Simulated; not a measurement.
# AlCl3 (aluminium trichloride (monomer)), step by step

We compute a series of 34 runs (HF/STO-3G, UHF/STO-3G, HF/3-21G, UHF/3-21G, HF/6-31G*, UHF/6-31G*, B3LYP/6-31G*, UB3LYP/6-31G*, and more) of AlCl3. 

The results are computed with an electronic-structure code.

**What is known from experiment.**

The AlCl₃ monomer is a planar molecule of D₃h symmetry, in which three equivalent polar Al–Cl bonds surround an aluminium atom that is short of an electron pair and therefore readily forms the chlorine-bridged dimer Al₂Cl₆.

For the length of these bonds, one reference work gives 2.063 Å from gas electron diffraction [5] and another gives 206.8 pm (2.068 Å) [4], a difference of 0.005 Å. The electron-diffraction distance is averaged over thermal vibration and so exceeds the equilibrium distance of a static calculation, by roughly 0.01 Å.

The valence orbitals appear in the gas-phase photoelectron spectrum, for which a reference work lists six bands. The first four, at 12.01, 12.47, 12.73 and 13.33 eV, are assigned to chlorine π orbitals, and the last two, at 14.04 and 15.97 eV, to σ-bonding orbitals [3]. This count matches the symmetry: in D₃h the six chlorine π orbitals form four levels, two of them doubly degenerate, and the three σ-bonding orbitals form two levels, one of them doubly degenerate. The π bands span 1.32 eV, and the two σ bands lie 1.93 eV apart.

The enthalpy of formation of the gaseous monomer from the elements is given in compilations as −584.50 kJ/mol [1] and −583.2 kJ/mol [2], which differ by 1.3 kJ/mol. Both refer to one mole of AlCl₃ units as separate molecules, so the energy released on dimerisation is not included.

Sources

[1] a printed reference work, on thermochemical data of aluminium and boron compounds
[2] a printed reference work, on standard thermodynamic data of inorganic compounds
[3] a printed reference work, on photoelectron spectra of gaseous metal halides and oxides
[4] a printed reference work, on bond lengths and angles of period 3 molecules
[5] a printed reference work, on gas-phase structures of small inorganic molecules

This is context; the session makes no direct comparison.

### Step 1. Starting point

AlCl3 has 4 atoms, charge 0, and is taken as a singlet. As SMILES, `Cl[Al](Cl)Cl`. Geometry: relaxed at PBE0-D4/def2-TZVP. The run starts from this shape.

Bond lengths: Cl1–Al2 2.069 Å, Al2–Cl3 2.069 Å, Al2–Cl4 2.069 Å. Angles: Cl1–Al2–Cl3 120.0°, Cl1–Al2–Cl4 120.0°, Cl3–Al2–Cl4 120.0°.

### Step 2. A geometry optimisation at HF/STO-3G (paw set gaussian, start density atoms) (run 1)

Input file job.yaml:

```yaml
crystal:
  periodic: [false, false, false]
  atoms:
    - {symbol: Cl, position_ang: [-1.135050, -0.108440, 1.726210]}
    - {symbol: Al, position_ang: [0.000010, 0.000000, -0.000020]}
    - {symbol: Cl, position_ang: [1.741960, -1.104030, -0.163630]}
    - {symbol: Cl, position_ang: [-0.606920, 1.212480, -1.562570]}
basis:
  gaussian:
    orbitals: STO-3G
hamiltonian:
  xc: hf
relax:
  f_tol: 0.002
output: {orbitals: {seedname: orbitals}}
```

On the command line:

```bash
$ dft run job.yaml --threads 1 --pin off --max-ram 3480MiB --events-out events.jsonl --progress --plain --runs-dir runs
```

What it wrote:

```text
Warning: RAYON_NUM_THREADS=1 ignored (pool sized by the plan → 1); use --threads N
The last accepted step is kept in runs//last_step.txt (removed where the run ends without a failure and the disk answers)
[... 37 lines left out ...]
Total energy: -43620.58857981 eV, -1603.0270632111 hartree
[... 4 lines left out ...]
Dipole moment:    -0.000000    -0.000000     0.000000 e Å
```

Wall time 2.8 s (1 thread of Arm Neoverse V2, shared host); peak memory 0.084 GiB.

Steps, from the record of the run:

```csv
step,energy from the first frame kept (eV),largest force (eV/Å)
1,0.0000,0.4674
2,-0.0116,0.1590
3,-0.0130,0.0109
4,-0.0131,0.0008
```

After the run. Bond lengths: Cl1–Al2 2.050 Å, Al2–Cl3 2.050 Å, Al2–Cl4 2.050 Å. Angles: Cl1–Al2–Cl3 120.0°, Cl1–Al2–Cl4 120.0°, Cl3–Al2–Cl4 120.0°.

### Step 3. Vibrational wavenumbers at HF/STO-3G (paw set gaussian, start density atoms) (run 2)

Input file input.yaml:

```yaml
basis:
  gaussian: {orbitals: STO-3G}
crystal:
  periodic: [false, false, false]
  atoms:
    - {symbol: Cl, position_ang: [-1.124952, -0.107478, 1.710855]}
    - {symbol: Al, position_ang: [-0.000000, 0.000002, -0.000002]}
    - {symbol: Cl, position_ang: [1.726432, -1.094174, -0.162203]}
    - {symbol: Cl, position_ang: [-0.601481, 1.201660, -1.548660]}
hamiltonian: {xc: hf}
phonons: {temperatures: {t_min: 298.15, t_max: 298.15, t_step: 1}}
```

On the command line:

```bash
$ dft run input.yaml --threads 1 --pin off --max-ram 3480MiB --events-out events.jsonl --progress --plain --runs-dir runs
```

What it wrote:

```text
Warning: RAYON_NUM_THREADS=1 ignored (pool sized by the plan → 1); use --threads N
[... 55 lines left out ...]
Total energy: -43620.58857985 eV, -1603.0270632125 hartree
[... 4 lines left out ...]
Dipole moment:    -0.000000    -0.000000     0.000001 e Å
Vibrations: 168.13 168.13 219.97 449.48 758.21 758.21 cm⁻¹, zero-point energy 0.156352 eV
```

Run time: 3.6 s. Hardware: 1 thread of Arm Neoverse V2, shared host; peak memory 0.084 GiB.

### Step 4. The doublet cation: the energy at UHF/STO-3G (paw set gaussian, start density atoms) (run 3)

Input file job.yaml:

```yaml
crystal:
  periodic: [false, false, false]
  atoms:
    - {symbol: Cl, position_ang: [-1.124952, -0.107478, 1.710855]}
    - {symbol: Al, position_ang: [-0.000000, 0.000002, -0.000002]}
    - {symbol: Cl, position_ang: [1.726432, -1.094174, -0.162203]}
    - {symbol: Cl, position_ang: [-0.601481, 1.201660, -1.548660]}
basis:
  gaussian:
    orbitals: STO-3G
total_charge: 1
magnetization:
  spin_polarized: true
  initial_magnetization: 1
hamiltonian:
  xc: hf
```

On the command line:

```bash
$ dft run job.yaml --threads 1 --pin off --max-ram 3480MiB --events-out events.jsonl --progress --plain --runs-dir runs
```

What it wrote (excerpt; [...] marks lines left out):

```text
Warning: RAYON_NUM_THREADS=1 ignored (pool sized by the plan → 1); use --threads N
Functional definition: HF
  name "HF"
[...]
380 factors; integrals over basis functions are off by at most 1.0e-5 eV
[...]
mean field -43610.22243697 eV, -1602.6461144881 hartree, gradient 1.1e-5 eV, S^2 0.751448; 9 other end points of the search recorded, 0 dependent functions left out
reference -43610.22243697 eV, -1602.6461144881 hartree; 32, 31 occupied and 4, 5 virtual orbitals, 380 factors
Total energy: -43610.22243697 eV, -1602.6461144881 hartree
```

Wall time 2 s (1 thread of Arm Neoverse V2, shared host); peak memory 0.09 GiB.

Runs 4 to 33 aren't shown in full; the table further down has their settings and results.

### Step 5. The harmonic vibrations at HF/cc-pVTZ (paw set gaussian, start density atoms) (run 34)

Input file in.yaml:

```yaml
crystal:
  periodic: [false, false, false]
  atoms:
    - {symbol: Cl, position_ang: [-1.139676, -0.108885, 1.733249]}
    - {symbol: Al, position_ang: [0.000000, 0.000002, -0.000003]}
    - {symbol: Cl, position_ang: [1.749031, -1.108497, -0.164325]}
    - {symbol: Cl, position_ang: [-0.609355, 1.217390, -1.568931]}
basis:
  gaussian: {orbitals: cc-pVTZ}
hamiltonian: {xc: hf}
phonons: {temperatures: {t_min: 298.15, t_max: 298.15, t_step: 1}}
```

On the command line:

```bash
$ dft run in.yaml --threads 1 --pin off --max-ram 3480MiB --events-out events.jsonl --progress --plain --runs-dir runs
```

What it wrote:

```text
Warning: RAYON_NUM_THREADS=1 ignored (pool sized by the plan → 1); use --threads N
[... 56 lines left out ...]
Total energy: -44102.01832837 eV, -1620.7192801459 hartree
[... 4 lines left out ...]
Dipole moment:     0.000000     0.000000    -0.000000 e Å
Vibrations: 154.01 154.02 217.23 396.83 635.33 635.33 cm⁻¹, zero-point energy 0.135933 eV
```

It took 25 s on 1 thread of Arm Neoverse V2, shared host; peak memory 0.26 GiB.

### Step 6. Overview of the runs

```csv
run,level,task,walk f tol,partner,energy (Eh),dipole moment (D),wall time
1,"HF/STO-3G (paw set gaussian, start density atoms)",optimise,0.002,base,-1603.027063,0.00,2.8 s
2,"HF/STO-3G (paw set gaussian, start density atoms)",frequencies,–,base,-1603.027063,0.00,3.6 s
3,"UHF/STO-3G (paw set gaussian, start density atoms)",energy,–,cation,-1602.646114,–,2 s
4,"UHF/STO-3G (paw set gaussian, start density atoms)",optimise,–,cation,-1602.678926,–,6.6 s
5,"HF/3-21G (paw set gaussian, start density atoms)",optimise,0.002,base,-1612.696079,0.00,3.6 s
6,"HF/3-21G (paw set gaussian, start density atoms)",frequencies,–,base,-1612.696079,0.00,4.2 s
7,"UHF/3-21G (paw set gaussian, start density atoms)",energy,–,cation,-1612.261298,–,4.5 s
8,"UHF/3-21G (paw set gaussian, start density atoms)",optimise,–,cation,-1612.290382,–,14 s
9,"HF/6-31G* (Cartesian functions, paw set gaussian, start density atoms)",optimise,0.002,base,-1620.576083,0.00,6.3 s
10,"HF/6-31G* (Cartesian functions, paw set gaussian, start density atoms)",frequencies,–,base,-1620.576083,0.00,11 s
11,"UHF/6-31G* (Cartesian functions, paw set gaussian, start density atoms)",energy,–,cation,-1620.152785,–,7.5 s
12,"UHF/6-31G* (Cartesian functions, paw set gaussian, start density atoms)",optimise,–,cation,-1620.177622,–,23 s
13,"B3LYP/6-31G* (Cartesian functions, paw set gaussian, start density atoms)",optimise,0.002,base,-1623.233271,0.00,8.7 s
14,"B3LYP/6-31G* (Cartesian functions, paw set gaussian, start density atoms)",frequencies,–,base,-1623.233271,0.00,18 s
15,"UB3LYP/6-31G* (Cartesian functions, paw set gaussian, start density atoms)",energy,–,cation,-1622.816908,–,20 s
16,"UB3LYP/6-31G* (Cartesian functions, paw set gaussian, start density atoms)",optimise,–,cation,-1622.816921,–,46 s
17,"PBE/def2-SVP (paw set gaussian, start density atoms)",optimise,0.002,base,-1622.024319,0.00,6.3 s
18,"PBE/def2-SVP (paw set gaussian, start density atoms)",frequencies,–,base,-1622.024319,0.00,9.6 s
19,"UPBE/def2-SVP (paw set gaussian, start density atoms)",energy,–,cation,-1621.627826,–,31 s
20,"UPBE/def2-SVP (paw set gaussian, start density atoms)",optimise,–,cation,-1621.627950,–,65 s
21,"MP2/6-31G* (Cartesian functions, paw set gaussian, start density atoms)",optimise,0.002,base,-1621.008005,0.00,9.3 s
22,"MP2/6-31G* (Cartesian functions, paw set gaussian, start density atoms)",frequencies,–,base,-1621.008005,0.00,20 s
23,"UMP2/6-31G* (Cartesian functions, paw set gaussian, start density atoms)",energy,–,cation,-1620.563607,–,17 s
24,"UMP2/6-31G* (Cartesian functions, paw set gaussian, start density atoms)",optimise,–,cation,-1620.585268,–,44 s
25,"r2SCAN/def2-TZVP (paw set gaussian, start density atoms)",optimise,0.002,base,-1623.182373,0.00,26 s
26,"r2SCAN/def2-TZVP (paw set gaussian, start density atoms)",frequencies,–,base,-1623.182373,0.00,42 s
27,"PBE-D3(BJ)/def2-TZVP (paw set gaussian, start density atoms)",optimise,0.002,base,-1622.596723,0.00,13 s
28,"PBE-D3(BJ)/def2-TZVP (paw set gaussian, start density atoms)",frequencies,–,base,-1622.596723,0.00,21 s
29,"B3LYP-D4/def2-TZVP (paw set gaussian, start density atoms)",optimise,0.002,base,-1623.366832,0.00,18 s
30,"B3LYP-D4/def2-TZVP (paw set gaussian, start density atoms)",frequencies,–,base,-1623.366832,0.00,38 s
31,"SVWN5/def2-TZVP (paw set gaussian, start density atoms)",optimise,0.002,base,-1617.809236,0.00,8.1 s
32,"SVWN5/def2-TZVP (paw set gaussian, start density atoms)",frequencies,–,base,-1617.809236,0.00,14 s
33,"HF/cc-pVTZ (paw set gaussian, start density atoms)",optimise,0.002,base,-1620.719280,0.00,13 s
34,"HF/cc-pVTZ (paw set gaussian, start density atoms)",frequencies,–,base,-1620.719280,0.00,25 s
```

### Step 7. What came out

| quantity | value |
| --- | --- |
| run 34, HF/cc-pVTZ: total energy | -1620.71928 Eh |
| run 34, HF/cc-pVTZ: dipole moment | 0.00 D |
| run 34, HF/cc-pVTZ: largest force on an atom | 0.000 eV/Å |
| run 34, HF/cc-pVTZ: lowest harmonic wavenumber | 154 cm⁻¹ |
| run 34, HF/cc-pVTZ: highest harmonic wavenumber | 635 cm⁻¹ |
| run 34, HF/cc-pVTZ: zero-point energy | 13.1 kJ/mol |
| vertical ionisation energy (to the doublet cation), HF/STO-3G | 10.366 eV |
| vertical ionisation energy (to the doublet cation), HF/3-21G | 11.831 eV |
| vertical ionisation energy (to the doublet cation), HF/6-31G* | 11.519 eV |
| vertical ionisation energy (to the doublet cation), B3LYP/6-31G* | 11.330 eV |
| adiabatic ionisation energy (to the doublet cation, no zero-point term), HF/3-21G | 11.040 eV |
| adiabatic ionisation energy (to the doublet cation, no zero-point term), HF/6-31G* | 10.843 eV |
| adiabatic ionisation energy (to the doublet cation, no zero-point term), B3LYP/6-31G* | 11.329 eV |
| adiabatic ionisation energy (to the doublet cation, no zero-point term), MP2/6-31G* | 11.503 eV |

In words: At HF/STO-3G: removing an electron at fixed nuclei costs 10.37 eV (1000 kJ/mol). In a minimal basis such a difference can be off by several eV, whatever the method. At HF/3-21G: removing an electron at fixed nuclei costs 11.83 eV (273 kcal/mol). At HF/6-31G*: removing an electron at fixed nuclei costs 11.52 eV (266 kcal/mol). At B3LYP/6-31G*: the vertical ionisation energy comes to 11.33 eV (1093 kJ/mol). At HF/3-21G: the adiabatic ionisation energy (to the doublet cation, no zero-point term) is 11.04 eV (255 kcal/mol). Totals of different functionals can't be ranked against each other. In runs 1, 2, 3, 4 the basis is minimal, so the values are rough. All runs together took 10 min, the longest 65 s.
